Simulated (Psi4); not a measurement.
**SiF2 (SMILES F[Si]F): CCSD(T)/cc-pVDZ (sweep point 7)**

Aim: the energy change on altering one bond length of SiF2 at CCSD(T)/cc-pVDZ (sweep point 7), from 2 runs. 

The results are computed with Psi4 1.11.

**What is known from experiment.**

The species is the free difluorosilylene molecule, with a singlet ground state, X ¹A₁. All values are taken from reference works.

Geometry offers the most direct comparison. Microwave spectroscopy gives an equilibrium Si–F distance of 1.590 Å and an equilibrium F–Si–F angle of 100.8° [5], which correspond to the minimum of a calculated potential surface. The effective r₀ angle is 101.0° [4]. The rotational constants A₀ = 1.021, B₀ = 0.294 and C₀ = 0.228 cm⁻¹ [4] belong to the ground vibrational level, so constants computed from a static geometry differ from them by vibrational averaging.

For the gas, the symmetric stretch is given as 853 cm⁻¹ and the bend as 344 cm⁻¹ [3]. A second compilation puts the bend at 345 cm⁻¹, listed with matrix data but possibly from gas-phase work, and the symmetric and antisymmetric stretches of the matrix-isolated molecule at 851.5 and 864.6 cm⁻¹ [2]. These are observed fundamentals. Harmonic frequencies should lie above them, by roughly 10 cm⁻¹ for the stretches and less for the bend. The matrix values also contain a shift due to the host, which a calculation on the free molecule leaves out.

The electric dipole moment of the singlet is 1.23 ± 0.02 D [1].

Two excited states have r₀ structures from electronic spectroscopy. The triplet ³B₁ has a bond length of 1.586 Å and an angle of 113.1°, and the singlet ¹B₁ has 1.601 Å and 115.9° [3]. The origin T₀₀ of the triplet lies 26319.478 cm⁻¹ above the ground state [3]. It connects the lowest vibrational levels of the two states, so its counterpart is the adiabatic energy difference corrected for the change in zero-point energy, not the vertical excitation energy. The singlet A ¹B₁ is excited from the ground state at 225 nm in laser-induced fluorescence on fluorine-containing plasmas [6]. That wavelength marks a vibronic transition and is likewise no measure of the vertical energy.

The enthalpy of formation is much less settled. The values for the gas are −638 ± 6 kJ/mol at 298 K [9], −619 ± 17 kJ/mol from tensimetric work [7], −587.85 kJ/mol [8] and −582 kJ/mol from transpiration measurements [7]. The first two agree within their uncertainties. The last two are older values and carry less weight. With 56 kJ/mol between the extremes, the set can expose a gross error in a computed enthalpy but cannot rank good methods.

The first ionisation energy of 11.29 ± 0.1 eV, from retarding-potential-difference electron impact [10], is an old threshold. Later values are lower, near 10.8 eV, and it is a poor target for calculation.

Sources

[1] a printed reference work, on gas-phase electric dipole moments of inorganic molecules
[2] a printed reference work, on vibrational frequencies of triatomic metal halides
[3] a printed reference work, on spectroscopy of triatomic heavy carbene analogs
[4] a printed reference work, on rotational constants and geometry of small molecules
[5] a printed reference work, on gas-phase molecular structures of inorganic molecules
[6] a printed reference work, on laser-induced fluorescence detection of plasma species
[7] a printed reference work, on structures and heats of formation of silylenes
[8] a printed reference work, on thermochemical and exergy tables of inorganic chemicals
[9] a printed reference work, on enthalpies of formation of free radicals
[10] a printed reference work, on ionization and appearance potentials of silicon compounds

The runs below aren't set against these values.

## 1. The structure to begin with

The species is SiF2 (3 atoms), meant as a singlet with charge 0. As SMILES, `F[Si]F`. Geometry: relaxed at GFN2-xTB.

Bond lengths: Si1–F2 1.617 Å, Si1–F3 1.616 Å. Angles: F2–Si1–F3 92.6°.

## 2. A single-point energy at CCSD(T)/cc-pVDZ (sweep point 7)

File f2si.in:

```
memory 1600 mb

molecule system {
  0 1
  Si     0.004220    -0.007680    -0.744810
  F      1.165930    -0.017340     0.380560
  F     -1.170150     0.025020     0.364240
  symmetry c1
}

set {
  basis cc-pVDZ
  puream true
  scf_type pk
  num_frozen_docc 7
}

e, wfn = energy("ccsd(t)", return_wfn=True)
```

Launch:

```bash
psi4 f2si.in f2si.out -n 1
```

f2si.out:

```text
[...]
  Running in c1 symmetry.
[...]
  Nuclear repulsion =  100.838229127014060
[...]
  Multiplicity = 1
[...]
  Nalpha       = 16
  Nbeta        = 16
[...]
    Number of basis functions: 46
[...]
   @RHF iter   1:  -487.83468095111795   -8.94819e-01   8.66206e-03 DIIS/ADIIS
[...]
   @RHF iter  10:  -487.89311189177505   -5.68434e-12   7.82041e-09 DIIS
[...]
    Orbital Energies [Eh]
    ---------------------
    Doubly Occupied:
       1A    -68.892594     2A    -26.293950     3A    -26.293408
       4A     -6.229752     5A     -4.332382     6A     -4.331076
       7A     -4.330295     8A     -1.608625     9A     -1.577153
      10A     -0.786050    11A     -0.699480    12A     -0.689254
      13A     -0.673794    14A     -0.636905    15A     -0.618526
      16A     -0.417800
[...]
  @RHF Final Energy:  -487.89311189177505
   => Energetics <=
    Nuclear Repulsion Energy =            100.8382291270140598
    One-Electron Energy =                -880.6405904242523093
    Two-Electron Energy =                 291.9092494054631857
    Total Energy =                       -487.8931118917750496
[...]
 Multipole Moments:
 ------------------------------------------------------------------------------------
     Multipole            Electronic (a.u.)      Nuclear  (a.u.)        Total (a.u.)
 ------------------------------------------------------------------------------------
 L = 1.  Multiply by 2.5417464519 to convert [e a0] to [Debye]
 Dipole X            :          0.0032668           -0.0053135           -0.0020467
 Dipole Y            :          0.1116521           -0.9079333           -0.7962812
 Dipole Z            :         -0.0000000            0.0000000           -0.0000000
 Magnitude           :                                                    0.7962838
[...]
      * MP2 total energy                      = -488.345541105386417
[...]
      * CCSD total energy                     = -488.358368720717579
[...]
      * CCSD(T) total energy                  = -488.367069075212385
[...]
```

Wall time 8.1 s (1 thread of Intel Xeon Platinum 8259CL at 2.50GHz (Skylake/Cascade Lake), shared host); peak memory 0.28 GiB.

## 3. The distorted shape at the same level

File f2si.in:

```
memory 1600 MB

molecule geom {
  0 1
  Si    -0.576661    -0.002850    -1.307520
  F      1.165930    -0.017340     0.380560
  F     -1.751031     0.029850    -0.198470
  symmetry c1
}

set reference rhf
set puream true
set scf_type pk
set num_frozen_docc 7

energy_value = energy('ccsd(t)/cc-pVDZ')
print_variables()
```

Launch:

```bash
psi4 -i f2si.in -o f2si.out -n 1
```

f2si.out:

```text
[...]
  Running in c1 symmetry.
[...]
  Nuclear repulsion =   83.163255960924772
[...]
  Multiplicity = 1
[...]
  Nalpha       = 16
  Nbeta        = 16
[...]
    Number of basis functions: 46
[...]
   @RHF iter   1:  -487.64589433145494   -1.17657e+00   1.16890e-02 DIIS/ADIIS
[...]
   @RHF iter  12:  -487.77388222813119   -8.52651e-13   6.42035e-09 DIIS
[...]
    Orbital Energies [Eh]
    ---------------------
    Doubly Occupied:
       1A    -68.976964     2A    -26.356445     3A    -26.127336
       4A     -6.306498     5A     -4.407385     6A     -4.406788
       7A     -4.404818     8A     -1.648436     9A     -1.361928
      10A     -0.805289    11A     -0.712920    12A     -0.708983
      13A     -0.546678    14A     -0.465796    15A     -0.464708
      16A     -0.424543
[...]
  @RHF Final Energy:  -487.77388222813119
   => Energetics <=
    Nuclear Repulsion Energy =             83.1632559609247721
    One-Electron Energy =                -845.6232447487872150
    Two-Electron Energy =                 274.6861065597312859
    Total Energy =                       -487.7738822281311855
[...]
 Multipole Moments:
 ------------------------------------------------------------------------------------
     Multipole            Electronic (a.u.)      Nuclear  (a.u.)        Total (a.u.)
 ------------------------------------------------------------------------------------
 L = 1.  Multiply by 2.5417464519 to convert [e a0] to [Debye]
 Dipole X            :          1.2010479            0.2307057            1.4317536
 Dipole Y            :         -1.0018673           -1.1365846           -2.1384519
 Dipole Z            :         -0.0000000           -0.0000000           -0.0000000
 Magnitude           :                                                    2.5734986
[...]
      * MP2 total energy                      = -488.237281542430253
[...]
      * CCSD total energy                     = -488.249485158806749
[...]
      * CCSD(T) total energy                  = -488.261658593433765
[...]
```

It took 9.3 s on 1 thread of Intel Xeon Platinum 8259CL at 2.50GHz (Skylake/Cascade Lake), shared host; peak memory 0.28 GiB.

## 4. Results

At CCSD(T)/cc-pVDZ (sweep point 7), 7 core orbitals frozen:

```
                                                          quantity          value
                                         first shape: total energy  -488.36707 Eh
                  first shape: HOMO energy (Hartree–Fock orbitals)      -11.37 eV
                  first shape: LUMO energy (Hartree–Fock orbitals)        1.04 eV
                first shape: HOMO–LUMO gap (Hartree–Fock orbitals)       12.41 eV
          first shape: correlation energy (7 core orbitals frozen)     -474.0 mEh
                                       first shape: (T) correction      -8.70 mEh
                                        first shape: T1 diagnostic          0.016
                                     distorted shape: total energy  -488.26166 Eh
              distorted shape: HOMO energy (Hartree–Fock orbitals)      -11.55 eV
              distorted shape: LUMO energy (Hartree–Fock orbitals)       -0.65 eV
            distorted shape: HOMO–LUMO gap (Hartree–Fock orbitals)       10.91 eV
      distorted shape: correlation energy (7 core orbitals frozen)     -487.8 mEh
                                   distorted shape: (T) correction     -12.17 mEh
                                    distorted shape: T1 diagnostic          0.029
energy change with the Si1–F2 bond stretched from 1.617 to 2.426 Å       2.868 eV
```

In words: With the Si1–F2 bond stretched from 1.617 to 2.426 Å the energy rises by 2.87 eV (66 kcal/mol). The first shape isn't relaxed at this level, so the change isn't measured from a minimum. The triples (first shape) make up 1.8 % of the correlation energy. The T1 diagnostic (distorted shape) of 0.029 is above the customary mark for such species, so a single reference may not serve. The triples (distorted shape) make up 2.5 % of the correlation energy.
